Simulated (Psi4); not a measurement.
# InCl (SMILES [Cl][In]), step by step, part 3 of 3

Psi4 1.11. Earlier steps stand in the parts before.

## 6. The doublet anion: a geometry optimisation at UCAM-B3LYP/def2-SVPD (density fitting, core potential) (run 5)

Input file calc.dat:

```
memory 1600 mb

molecule mol {
  -1 2
  Cl
  In 1 2.460265
  symmetry c1
}

set {
  reference    uks
  geom_maxiter 50
}

e_tot = optimize("cam-b3lyp/def2-SVPD")
```

Run with:

```bash
$ psi4 -i calc.dat -o calc.out -n 1
```

calc.out:

```text
Psi4 1.11 release

gradient() will perform analytic gradient computation.

   => Loading Basis Set <=

    Name: DEF2-SVPD
    Role: ORBITAL
    Keyword: BASIS

    !!!  WARNING: ECP capability is in beta. Please check occupations closely.  !!!

         ---------------------------------------------------------
                                   SCF
                              UKS Reference
                        1 Threads,   1525 MiB Core
         ---------------------------------------------------------

  ==> Geometry <==

    Molecular point group: c1
    Full point group: C_inf_v

    Geometry (in Angstrom), charge = -1, multiplicity = 2:

       Center              X                  Y                   Z               Mass
    ------------   -----------------  -----------------  -----------------  -----------------
         CL           0.000000000000     0.000000000000    -1.886226991173    34.968852682000
         IN           0.000000000000     0.000000000000     0.574038008827   114.903878776000

  Running in c1 symmetry.

  Rotational constants: A = ************  B =      0.10388  C =      0.10388 [cm^-1]
  Rotational constants: A = ************  B =   3114.29661  C =   3114.29661 [MHz]
  Nuclear repulsion =   76.786957587572886

  Charge       = -1
  Multiplicity = 2
  Electrons    = 39
  Nalpha       = 20
  Nbeta        = 19

  ==> Algorithm <==

  SCF Algorithm Type is DF.
  DIIS enabled.
  MOM disabled.
  Fractional occupation disabled.
  Guess Type is SAD.
  Energy threshold   = 1.00e-08
  Density threshold  = 1.00e-08
  Integral threshold = 1.00e-12

  ==> Primary Basis <==

  Basis Set: DEF2-SVPD
    Blend: DEF2-SVPD
    Number of shells: 23
    Number of basis functions: 59
    Number of Cartesian functions: 64
    Spherical Harmonics?: true
    Max angular momentum: 2

  Core potential: DEF2-SVPD
    Number of shells: 4
    Number of ECP primitives: 18
    Number of ECP core electrons: 28
    Max angular momentum: 3

  ==> DFT Potential <==

   => LibXC <=

    Version 7.1.2

   => Composite Functional: CAM-B3LYP <=

    CAM-B3LYP Hyb-GGA Exchange-Correlation Functional

    Deriv               =              1
    GGA                 =           TRUE
    Meta                =          FALSE

    Exchange Hybrid     =           TRUE
    MP2 Hybrid          =          FALSE

   => Exchange Functionals <=

    0.3500         Becke 88 [omega = 0.3300]
    0.4600   Short-range recipe for B88 functional - erf [omega = 0.3300]

   => Exact (HF) Exchange <=

    0.4600            HF,LR [omega = 0.3300]
    0.1900               HF

   => Correlation Functionals <=

    0.1900   Vosko, Wilk & Nusair (VWN5)
    0.8100   Lee, Yang & Parr

   => LibXC Density Thresholds  <==

    XC_HYB_GGA_XC_CAM_B3LYP:  1.00E-14

   => Molecular Quadrature <=

    Radial Scheme          =       TREUTLER
    Pruning Scheme         =           NONE
    Nuclear Scheme         =       TREUTLER

    Blocking Scheme        =         OCTREE
    BS radius alpha        =              1
    Pruning alpha          =              1
    Radial Points          =             75
    Spherical Points       =            302
    Total Points           =          43645
    Total Blocks           =            431
    Max Points             =            256
    Max Functions          =             59
    Weights Tolerance      =       1.00E-15

   => Loading Basis Set <=

    Name: (DEF2-SVPD AUX)
    Role: JKFIT
    Keyword: DF_BASIS_SCF

  ==> Integral Setup <==

  DFHelper Memory: AOs need 0.029 GiB; user supplied 1.053 GiB.
  SCF_SUBTYPE=INCORE selected. In-core MEM_DF algorithm will be used.
  Using in-core AOs.

  ==> MemDFJK: Density-Fitted J/K Matrices <==

    J tasked:                   Yes
    K tasked:                   Yes
    wK tasked:                  Yes
    Omega:                3.300E-01
    Memory [MiB]:              1078
    Algorithm:                 Core
    Schwarz Cutoff:           1E-12
    Mask sparsity (%):       0.2873
    Fitting Condition:        1E-10

   => Auxiliary Basis Set <=

  Basis Set: (DEF2-SVPD AUX)
    Blend: DEF2-UNIVERSAL-JKFIT
    Number of shells: 84
    Number of basis functions: 346
    Number of Cartesian functions: 464
    Spherical Harmonics?: true
    Max angular momentum: 5

  Cached 100.0% of DFT collocation blocks in 0.064 [GiB].

  Minimum eigenvalue in the overlap matrix is 2.5658106156E-03.
  Reciprocal condition number of the overlap matrix is 5.9293849977E-04.
    Using symmetric orthogonalization.

  ==> Pre-Iterations <==

  SCF Guess: Superposition of Atomic Densities via on-the-fly atomic UHF (no occupation information).

   -------------------------
    Irrep   Nso     Nmo
   -------------------------
     A         59      59
   -------------------------
    Total      59      59
   -------------------------

  ==> Iterations <==

                           Total Energy        Delta E     RMS |[F,P]|

[... 4 lines left out ...]
   @DF-UKS iter   4:  -650.27717159384486   -5.40754e-04   3.01653e-04 ADIIS/DIIS
[... 4 lines left out ...]
   @DF-UKS iter   9:  -650.27739854771619   -2.73473e-08   4.46124e-07 DIIS
[... 12 lines left out ...]
   @Spin Contamination Metric:   4.273824810E-03
[... 45 lines left out ...]
    Final Occupation by Irrep:
[... 13 lines left out ...]
    DFT Exchange-Correlation Energy =     -33.7902219624437876
[... 27 lines left out ...]
 Dipole Y            :          0.0000001            0.0000000            0.0000001
[... 119 lines left out ...]
	   Step    Total Energy     Delta E     Max Force     RMS Force      Max Disp      RMS Disp   ~
[... 135 lines left out ...]
   @DF-UKS iter   0:  -650.27279578384423   -6.50273e+02   2.62801e-03
[... 4 lines left out ...]
   @DF-UKS iter   5:  -650.28118516059010   -2.70252e-07   2.50195e-06 DIIS
[... 4 lines left out ...]
   @DF-UKS iter  10:  -650.28118521093836   -7.73070e-12   5.35535e-09 DIIS
[... 12 lines left out ...]
   @S   Expected:                5.000000000E-01
[... 14 lines left out ...]
    One-Electron Energy =               -1124.2929189079814023
[... 4 lines left out ...]
    Total Energy =                       -650.2811852109384745
[... 99 lines left out ...]
	                                 ==> Convergence Check <==
[... 89 lines left out ...]
                           Total Energy        Delta E     RMS |[F,P]|
[... 5 lines left out ...]
   @DF-UKS iter   4:  -650.28167524444905   -1.88900e-07   2.58099e-06 DIIS
[... 4 lines left out ...]
   @DF-UKS iter   9:  -650.28167529113659   -1.61435e-11   9.05726e-09 DIIS
[... 12 lines left out ...]
   @S   Expected:                5.000000000E-01
[... 14 lines left out ...]
    One-Electron Energy =               -1121.3776644927875168
[... 4 lines left out ...]
    Total Energy =                       -650.2816752911365938
[... 99 lines left out ...]
	                                 ==> Convergence Check <==
[... 101 lines left out ...]
                           Total Energy        Delta E     RMS |[F,P]|
[... 5 lines left out ...]
   @DF-UKS iter   4:  -650.28173358648939   -2.26402e-08   8.98220e-07 DIIS
[... 4 lines left out ...]
   @DF-UKS iter   9:  -650.28173359203367   -1.93268e-12   3.19047e-09 DIIS
[... 12 lines left out ...]
   @S   Expected:                5.000000000E-01
[... 14 lines left out ...]
    One-Electron Energy =               -1120.3591349241100943
[... 4 lines left out ...]
    Total Energy =                       -650.2817335920335609
[... 99 lines left out ...]
	                                 ==> Convergence Check <==
[... 101 lines left out ...]
                           Total Energy        Delta E     RMS |[F,P]|
[... 5 lines left out ...]
   @DF-UKS iter   4:  -650.28174117627816   -2.99713e-09   3.27353e-07 DIIS
[... 4 lines left out ...]
  Energy and wave function converged.
[... 12 lines left out ...]
   @S   Observed:                5.000000000E-01
[... 14 lines left out ...]
    Two-Electron Energy =                 432.6131282453579843
[... 27 lines left out ...]
 Dipole X            :         -0.0000000            0.0000000           -0.0000000
[... 77 lines left out ...]
	Measures of convergence in internal coordinates in au.
[... 89 lines left out ...]
   @DF-UKS iter   0:  -650.28159339053593   -6.50282e+02   4.28344e-05
[... 4 lines left out ...]
   @DF-UKS iter   5:  -650.28174218880713   -8.51514e-11   4.69086e-08 DIIS
[... 12 lines left out ...]
   @S^2 Expected:                7.500000000E-01
[... 11 lines left out ...]
  @DF-UKS Final Energy:  -650.28174218882270
[... 7 lines left out ...]
    Empirical Dispersion Energy =           0.0000000000000000
[... 27 lines left out ...]
 Dipole Z            :         42.3358294          -41.0153389            1.3204905
[... 82 lines left out ...]
	  Convergence Criteria     1.00e-06 *    3.00e-04 *             o    1.20e-03 *             o
[... 84 lines left out ...]
   @DF-UKS iter   2:  -650.28174230339971   -7.95876e-09   1.54952e-06 DIIS
[... 4 lines left out ...]
  Energy and wave function converged.
[... 12 lines left out ...]
   @S   Observed:                5.000000000E-01
[... 1 line left out ...]
    Orbital Energies [Eh]
    ---------------------

    Alpha Occupied:

       1A   -101.339532     2A     -9.290671     3A     -7.055758
       4A     -7.054012     5A     -7.053592     6A     -4.545215
       7A     -2.951901     8A     -2.947368     9A     -2.944203
      10A     -0.651684    11A     -0.631592    12A     -0.629566
      13A     -0.628813    14A     -0.624721    15A     -0.617502
      16A     -0.243711    17A     -0.163930    18A     -0.163322
      19A     -0.136017    20A      0.010326

    Alpha Virtual:

      21A      0.134584    22A      0.149356    23A      0.175026
      24A      0.213526    25A      0.223078    26A      0.224356
      27A      0.241332    28A      0.244251    29A      0.289098
[... 9 lines of this table left out ...]
      57A     16.148079    58A     16.785144    59A     61.093013

    Beta Occupied:

       1A   -101.339343     2A     -9.290489     3A     -7.055707
       4A     -7.053899     5A     -7.052943     6A     -4.544448
       7A     -2.951982     8A     -2.947379     9A     -2.941758
      10A     -0.650871    11A     -0.631519    12A     -0.627973
      13A     -0.626096    14A     -0.622030    15A     -0.615161
      16A     -0.230218    17A     -0.163035    18A     -0.159647
      19A     -0.123697

    Beta Virtual:

      20A      0.138009    21A      0.148413    22A      0.156972
      23A      0.176985    24A      0.213705    25A      0.226962
      26A      0.229189    27A      0.241749    28A      0.247604
[... 9 lines of this table left out ...]
      56A     16.143213    57A     16.152258    58A     16.785732
      59A     61.092739

    Final Occupation by Irrep:
              A
    DOCC [    19 ]
    SOCC [     1 ]
    NA   [    20 ]
    NB   [    19 ]

  @DF-UKS Final Energy:  -650.28174230867978

   => Energetics <=

    Nuclear Repulsion Energy =             70.7614473965616639
    One-Electron Energy =               -1119.7794479024848897
    Two-Electron Energy =                 432.5092924368286731
    DFT Exchange-Correlation Energy =     -33.7730342395851437
    Empirical Dispersion Energy =           0.0000000000000000
    VV10 Nonlocal Energy =                  0.0000000000000000
    Total Energy =                       -650.2817423086797817

  UHF NO Occupations:
  HONO-2 :   18  A 1.9999489
  HONO-1 :   19  A 1.9981460
  HONO-0 :   20  A 1.0000000
  LUNO+0 :   21  A 0.0018540
  LUNO+1 :   22  A 0.0000511
  LUNO+2 :   23  A 0.0000248
  LUNO+3 :   24  A 0.0000198

Computation Completed

Properties will be evaluated at   0.000000,   0.000000,   0.000000 [a0]

Properties computed using the SCF density matrix

 Multipole Moments:

 ------------------------------------------------------------------------------------
     Multipole            Electronic (a.u.)      Nuclear  (a.u.)        Total (a.u.)
 ------------------------------------------------------------------------------------

 L = 1.  Multiply by 2.5417464519 to convert [e a0] to [Debye]
 Dipole X            :         -0.0000000            0.0000000           -0.0000000
 Dipole Y            :         -0.0000000            0.0000000           -0.0000000
 Dipole Z            :         42.3598138          -41.0354999            1.3243139
 Magnitude           :                                                    1.3243139

 ------------------------------------------------------------------------------------

	total time  =          1 seconds =       0.02 minutes

         ------------------------------------------------------------
                                   SCF GRAD
         ------------------------------------------------------------

  ==> Geometry <==

    Molecular point group: c1
    Full point group: C_inf_v

    Geometry (in Angstrom), charge = -1, multiplicity = 2:

       Center              X                  Y                   Z               Mass
    ------------   -----------------  -----------------  -----------------  -----------------
         CL           0.000000000000     0.000000000000    -2.046843829522    34.968852682000
         IN           0.000000000000     0.000000000000     0.622918748262   114.903878776000

  Nuclear repulsion =   70.761447396561664

   => Molecular Quadrature <=

    Radial Scheme          =       TREUTLER
    Pruning Scheme         =           NONE
    Nuclear Scheme         =       TREUTLER

    Blocking Scheme        =         OCTREE
    BS radius alpha        =              1
    Pruning alpha          =              1
    Radial Points          =             75
    Spherical Points       =            302
    Total Points           =          43657
    Total Blocks           =            431
    Max Points             =            256
    Max Functions          =             59
    Weights Tolerance      =       1.00E-15

  -Total Gradient:
     Atom            X                  Y                   Z
    ------   -----------------  -----------------  -----------------
       1       -0.000000000000    -0.000000000000     0.000055568246
       2       -0.000000000000     0.000000000000     0.000015110561

	total time  =          1 seconds =       0.02 minutes

    			-----------------------------------------

    			 OPTKING 3.0: for geometry optimizations

    			        with contributions from

    			-----------------------------------------

	                            ===> Fragment 1 <==

	 Z (Atomic Numbers)          Masses                          Geom
	      17.000000            34.968853          0.00000000  0.00000000 -3.86797426
	      49.000000            114.903879         0.00000000  0.00000000  1.17714583

	 - Coordinate -           - BOHR/RAD -       - ANG/DEG -
	 R(1,2)           =         5.045120           2.669763

	        --- Internal Coordinate Step in ANG or DEG, aJ/ANG or AJ/DEG ---
	-------------------------------------------------------------------------------
	           Coordinate      Previous         Force          Change          New
	           ----------      --------        ------          ------        ------
	               R(1,2)       2.66976        0.00017        0.00025       2.67001
	-------------------------------------------------------------------------------

	                                 ==> Convergence Check <==

	Measures of convergence in internal coordinates in au.

	Criteria marked as inactive (o), active & met (*), and active & unmet ( ).

	----------------------------------------------------------------------------------------------
	   Step    Total Energy     Delta E     Max Force     RMS Force      Max Disp      RMS Disp
	----------------------------------------------------------------------------------------------
	  Convergence Criteria     1.00e-06 *    3.00e-04 *             o    1.20e-03 *             o
	----------------------------------------------------------------------------------------------
	     7    -650.28174231   -1.20e-07 *    2.02e-05 *    2.02e-05 o    4.71e-04 *    4.71e-04 o  ~
	----------------------------------------------------------------------------------------------

Next Geometry in Ang
	Fragment 1 (Ang)

	   Cl   0.0000000000   0.0000000000  -2.0469683467
	   In   0.0000000000   0.0000000000   0.6230432654

    Final optimized geometry and variables:
    Molecular point group: c1
    Full point group: C_inf_v

    Geometry (in Angstrom), charge = -1, multiplicity = 2:

    CL
    IN            1    2.669763

    Psi4 run time: 0:00:14.08

[set-up sections that repeat, and orbital energies of the middle runs, are left out above]
```

On the terminal:

```text
Optimizer: Optimization complete!
```

It took 15 s on 1 thread of Intel Xeon 6975P-C (Granite Rapids), shared host; peak memory 0.34 GiB.

Steps, from the record of the run:

```
step  energy from the first frame kept (eV)  largest force (eV/Å)
   0                                 0.0000                1.3179
   1                                -0.1030                0.3922
   2                                -0.1164                0.1277
   3                                -0.1180                0.0466
   4                                -0.1182                0.0183
   5                                -0.1182                0.0080
   6                                -0.1182                0.0029
```

After the run. Bond lengths: Cl1–In2 2.670 Å.

## 7. What came out

The summary covers parts 1 to 3.

```
                                                               quantity          value
                    run 1, CAM-B3LYP/def2-SVPD: total energy at the end  -650.26753 Eh
                              run 1, CAM-B3LYP/def2-SVPD: dipole moment         4.07 D
                                run 1, CAM-B3LYP/def2-SVPD: HOMO energy       -8.63 eV
                                run 1, CAM-B3LYP/def2-SVPD: LUMO energy       -1.09 eV
                              run 1, CAM-B3LYP/def2-SVPD: HOMO–LUMO gap        7.54 eV
                                run 1, CAM-B3LYP/def2-SVPD: bond length        2.460 Å
                                    doublet cation, run 2: total energy  -649.90914 Eh
              doublet cation, run 2: HOMO energy (highest over α and β)      -16.06 eV
               doublet cation, run 2: LUMO energy (lowest over α and β)      -10.93 eV
                                            doublet cation, run 2: ⟨S²⟩          0.763
                         doublet cation, run 3: total energy at the end  -649.91014 Eh
              doublet cation, run 3: HOMO energy (highest over α and β)      -15.98 eV
               doublet cation, run 3: LUMO energy (lowest over α and β)      -10.89 eV
                                     doublet cation, run 3: bond length        2.370 Å
                                            doublet cation, run 3: ⟨S²⟩          0.760
                                     doublet anion, run 4: total energy  -650.27740 Eh
               doublet anion, run 4: HOMO energy (highest over α and β)        0.54 eV
                doublet anion, run 4: LUMO energy (lowest over α and β)        3.90 eV
                                             doublet anion, run 4: ⟨S²⟩          0.754
                          doublet anion, run 5: total energy at the end  -650.28174 Eh
               doublet anion, run 5: HOMO energy (highest over α and β)        0.28 eV
                doublet anion, run 5: LUMO energy (lowest over α and β)        3.66 eV
                                      doublet anion, run 5: bond length        2.670 Å
                                             doublet anion, run 5: ⟨S²⟩          0.754
 adiabatic electron affinity (to the doublet anion, no zero-point term)       0.387 eV
adiabatic ionisation energy (to the doublet cation, no zero-point term)       9.725 eV
```

In words: The adiabatic electron affinity (to the doublet anion, no zero-point term) is 0.39 eV (8.9 kcal/mol). The adiabatic ionisation energy (to the doublet cation, no zero-point term) is 9.73 eV (938 kJ/mol). The optimisation (run 1, CAM-B3LYP/def2-SVPD) took 3 steps and changed the energy by -0.011 eV. The optimisation (doublet cation, run 3) took 6 steps and changed the energy by -0.027 eV. The HOMO (doublet anion, run 4) lies at positive energy, 0.54 eV; only total energies tell whether the electron is bound. The optimisation (doublet anion, run 5) took 7 steps and changed the energy by -0.118 eV.
